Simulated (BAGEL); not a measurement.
# A workflow on BCl3 (boron trichloride)

We compute a single-point energy (HF/def2-SVP), then a single-point energy (NEVPT2(2,2)/def2-SVP), then a single-point energy (CASPT2(2,2)/def2-SVP) of BCl3 (boron trichloride). 

The results are computed with BAGEL 1.2.2.

**Experimental background.**

Boron trichloride is a planar, trigonal molecule (D₃h) in which three equal B–Cl σ bonds are supplemented by π donation from chlorine into the otherwise empty boron p orbital.

The bond length from gas electron diffraction is 1.742 Å [6]. An older compiled value, 1.72 ± 0.01 Å [5], is short against the modern distance of about 1.74 Å, and the diffraction value is to be preferred. Being averaged over vibration, the latter exceeds the equilibrium distance by some thousandths of an ångström, which matters at the precision quoted.

The π system and the chlorine lone pairs appear in compiled ultraviolet photoelectron data for the gas. The first ionisation, from the in-plane lone-pair orbital 1a₂′, has an adiabatic energy of 11.64 ± 0.02 eV and a vertical energy of 11.73 ± 0.01 eV [4]. For the band assigned to 1e″, the out-of-plane lone pairs, the corresponding energies are 12.19 ± 0.04 and 12.39 ± 0.02 eV [4]; this assignment is disputed, and another study gives the band to the in-plane orbital 3e′. The π-bonding orbital 1a₂″ follows at 14.22 ± 0.02 eV adiabatic and 14.42 ± 0.01 eV vertical [4]. The vertical energies are the ones to set beside a calculation that keeps the cation at the neutral geometry; the adiabatic ones call for a relaxed cation.

The strength of the bonds is reflected in the enthalpy of formation of the gas from the elements, compiled as −96.5 kcal/mol at 298 K [1, 2]. The value of −403.76 kJ/mol in another reference work [3] is the same figure in other units, so the three entries are best counted as one.

Sources

[1] a printed reference work, on thermochemical data for barium, beryllium, bismuth, boron compounds
[2] a printed reference work, on standard thermodynamic properties of inorganic and organic compounds
[3] a printed reference work, on standard thermodynamic data of inorganic and organic substances
[4] a printed reference work, on ultraviolet photoelectron ionization energies of small molecules
[5] a printed reference work, on bond lengths and angles of inorganic molecules
[6] a printed reference work, on gas-phase structures of small inorganic molecules

This is context; the session makes no direct comparison.

## Step 1: Starting point

BCl3 has 4 atoms, charge 0, and is taken as a singlet. SMILES: `ClB(Cl)Cl`. The B2–Cl3 distance was set to 2.345 Å, away from the relaxed value.

Bond lengths: Cl1–B2 1.737 Å, B2–Cl4 1.737 Å. Angles: Cl1–B2–Cl4 120.0°. A long bond or contact: B2–Cl3 2.345 Å.

## Step 2: The energy at HF/def2-SVP (density fitting with svp-jkfit) (run 1)

Input file input.json:

```json
{ "bagel" : [

{
  "title" : "molecule",
  "basis" : "svp",
  "df_basis" : "svp-jkfit",
  "geometry" : [
    { "atom" : "Cl", "xyz" : [ -1.11048811,  1.91721030,  3.31031640 ] },
    { "atom" : "B", "xyz" : [ -0.62308995,  0.94128014,  0.21428360 ] },
    { "atom" : "Cl", "xyz" : [  1.78014091, -2.68919366, -0.61227126 ] },
    { "atom" : "Cl", "xyz" : [ -1.91585159,  2.65452474, -2.26940234 ] }
  ]
},
{ "title" : "hf" },
{ "title" : "print", "file" : "orbitals.molden", "orbitals" : true }

]}
```

Command:

```
BAGEL_NUM_THREADS=1 BAGEL input.json > input.out
```

Log:

```text
* using 1 threads per process

  ===============================================================
  ===============================================================

  *** Geometry ***

  { "atom" : "Cl", "xyz" : [     -1.110488,      1.917210,      3.310316 ] },
  { "atom" : "B", "xyz" : [     -0.623090,      0.941280,      0.214284 ] },
  { "atom" : "Cl", "xyz" : [      1.780141,     -2.689194,     -0.612271 ] },
  { "atom" : "Cl", "xyz" : [     -1.915852,      2.654525,     -2.269402 ] },

  Number of auxiliary basis functions:      459

  Since a DF basis is specified, we compute 2- and 3-index integrals:
    o Being stored without compression. Storage requirement is 0.017 GB

  Number of basis functions:       68
  Number of electrons      :       56

    * METHOD: MOLECULE                             0.13

  *** RHF ***

  === Nuclear Repulsion ===
   207.9996649132

      * DIIS with orbital gradients will be used.

  === RHF iteration (svp) ===
      0      -1402.71057872          0.01019822           0.05
      1      -1402.76322786          0.00627296           0.04
      2      -1402.78310918          0.00121745           0.04
      3      -1402.78433243          0.00024632           0.04
      4      -1402.78440303          0.00007132           0.04
      5      -1402.78441181          0.00002726           0.04
      6      -1402.78441318          0.00000561           0.04
      7      -1402.78441322          0.00000173           0.04
      8      -1402.78441323          0.00000053           0.04
      9      -1402.78441323          0.00000013           0.04
     10      -1402.78441323          0.00000005           0.04
     11      -1402.78441323          0.00000002           0.04
     12      -1402.78441323          0.00000001           0.04
    * SCF iteration converged.

    * Permanent dipole moment:
           (    0.662951,    -1.001498,    -0.227964) a.u.

    * METHOD: HF                                   0.66

    * METHOD: PRINT                                0.01

  ===============================================================
```

Wall time 0.92 s (1 thread of Arm Neoverse V2, shared host); peak memory 0.14 GiB.

## Step 3: The energy at NEVPT2(2,2)/def2-SVP (density fitting with svp-jkfit) (run 2)

Input file job.json:

```json
{ "bagel": [

{
  "title": "molecule",
  "basis": "svp",
  "df_basis": "svp-jkfit",
  "geometry": [
    { "atom": "Cl", "xyz": [    -1.11048811,     1.91721030,     3.31031640 ] },
    { "atom": "B", "xyz": [    -0.62308995,     0.94128014,     0.21428360 ] },
    { "atom": "Cl", "xyz": [     1.78014091,    -2.68919366,    -0.61227126 ] },
    { "atom": "Cl", "xyz": [    -1.91585159,     2.65452474,    -2.26940234 ] }
  ]
},

{ "title": "hf" },

{ "title": "casscf", "nstate": 1, "nact": 2, "nclosed": 27, "nspin": 0, "active": [26, 30], "maxiter": 200, "natocc": true },

{
  "title": "nevpt2",
  "nstate": 1,
  "nact": 2,
  "nclosed": 27,
  "nspin": 0,
  "active": [26, 30],
  "maxiter": 200,
  "natocc": true,
  "ncore": 16
},

{ "title": "print", "file": "orbitals.molden", "orbitals": true }

]}
```

Command:

```
BAGEL_NUM_THREADS=1 BAGEL job.json > job.out
```

Log:

```text
* using 1 threads per process

  ===============================================================
  ===============================================================

  *** Geometry ***

  { "atom" : "Cl", "xyz" : [     -1.110488,      1.917210,      3.310316 ] },
  { "atom" : "B", "xyz" : [     -0.623090,      0.941280,      0.214284 ] },
  { "atom" : "Cl", "xyz" : [      1.780141,     -2.689194,     -0.612271 ] },
  { "atom" : "Cl", "xyz" : [     -1.915852,      2.654525,     -2.269402 ] },

[... 23 lines left out ...]
    * SCF iteration converged.
[... 1 line left out ...]
    * Permanent dipole moment:
[... 27 lines left out ...]
    * Second-order optimization converged. *
[... 9 lines left out ...]
     * ci vector, state   0, <S^2> = 0.0000
[... 3 lines left out ...]
    * METHOD: CASSCF                               2.94

    * freezing 16 orbitals

  === DF-NEVPT2 calculation ===

    * 3-index integral transformation done
    * assembly done

      NEVPT2 correlation energy:   -0.4598992085      0.06

          (+0)     -0.3722838613
          (+0)'    -0.0254145433
          (+1)     -0.0178444256
          (+1)'    -0.0000000000
          (+2)     -0.0007874640
          (-1)     -0.0393241094
          (-1)'     0.0000000000
          (-2)     -0.0042448051

      NEVPT2 total energy:       -1403.2676350251

    * METHOD: NEVPT2                               0.13

    * METHOD: PRINT                                0.01

  ===============================================================
```

Wall time 4.2 s (1 thread of Arm Neoverse V2, shared host); peak memory 0.14 GiB.

## Step 4: The energy at CASPT2(2,2)/def2-SVP (density fitting with svp-jkfit) (run 3)

Input file job.json:

```json
{ "bagel": [

{
  "title": "molecule",
  "basis": "svp",
  "df_basis": "svp-jkfit",
  "geometry": [
    { "atom": "Cl", "xyz": [    -1.11048811,     1.91721030,     3.31031640 ] },
    { "atom": "B", "xyz": [    -0.62308995,     0.94128014,     0.21428360 ] },
    { "atom": "Cl", "xyz": [     1.78014091,    -2.68919366,    -0.61227126 ] },
    { "atom": "Cl", "xyz": [    -1.91585159,     2.65452474,    -2.26940234 ] }
  ]
},

{
  "title": "hf"
},

{
  "title": "casscf",
  "nstate": 1,
  "nact": 2,
  "nclosed": 27,
  "active": [26, 30],
  "maxiter": 200,
  "natocc": "true"
},

{
  "title": "print",
  "file": "orbitals.molden",
  "orbitals": "true"
},

{
  "title": "smith",
  "method": "caspt2",
  "ms": "true",
  "xms": "true",
  "sssr": "true",
  "shift": 0.2,
  "shift_imag": "true",
  "ncore": 16
}

]}
```

Command:

```
BAGEL_NUM_THREADS=1 BAGEL job.json > job.out
```

Log:

```text
* using 1 threads per process

  ===============================================================
  ===============================================================

  *** Geometry ***

  { "atom" : "Cl", "xyz" : [     -1.110488,      1.917210,      3.310316 ] },
  { "atom" : "B", "xyz" : [     -0.623090,      0.941280,      0.214284 ] },
  { "atom" : "Cl", "xyz" : [      1.780141,     -2.689194,     -0.612271 ] },
  { "atom" : "Cl", "xyz" : [     -1.915852,      2.654525,     -2.269402 ] },

[... 25 lines left out ...]
    * Permanent dipole moment:
[... 37 lines left out ...]
     * ci vector, state   0, <S^2> = 0.0000
[... 21 lines left out ...]
       #      aibj      arbs      arbi      airj      risj      airs      arst      rist         Etot      error   time
[... 8 lines left out ...]
      ------------------------------------------------------------------------------------------------------------------

    * CASPT2 energy : state  0    -1403.2696108654
        w/o shift correction      -1403.2668351235
        reference weight              0.8547557280

    * METHOD: SMITH                                0.25

  ===============================================================
```

Run time: 4.2 s. Hardware: 1 thread of Arm Neoverse V2, shared host; peak memory 0.14 GiB.

## Step 5: Results

```
                                 quantity           value
         run 1, HF/def2-SVP: total energy  -1402.78441 Eh
        run 1, HF/def2-SVP: dipole moment          3.11 D
          run 1, HF/def2-SVP: HOMO energy       -11.71 eV
          run 1, HF/def2-SVP: LUMO energy         1.39 eV
        run 1, HF/def2-SVP: HOMO–LUMO gap        13.10 eV
run 2, NEVPT2(2,2)/def2-SVP: total energy  -1403.26764 Eh
run 3, CASPT2(2,2)/def2-SVP: total energy  -1403.26961 Eh
```
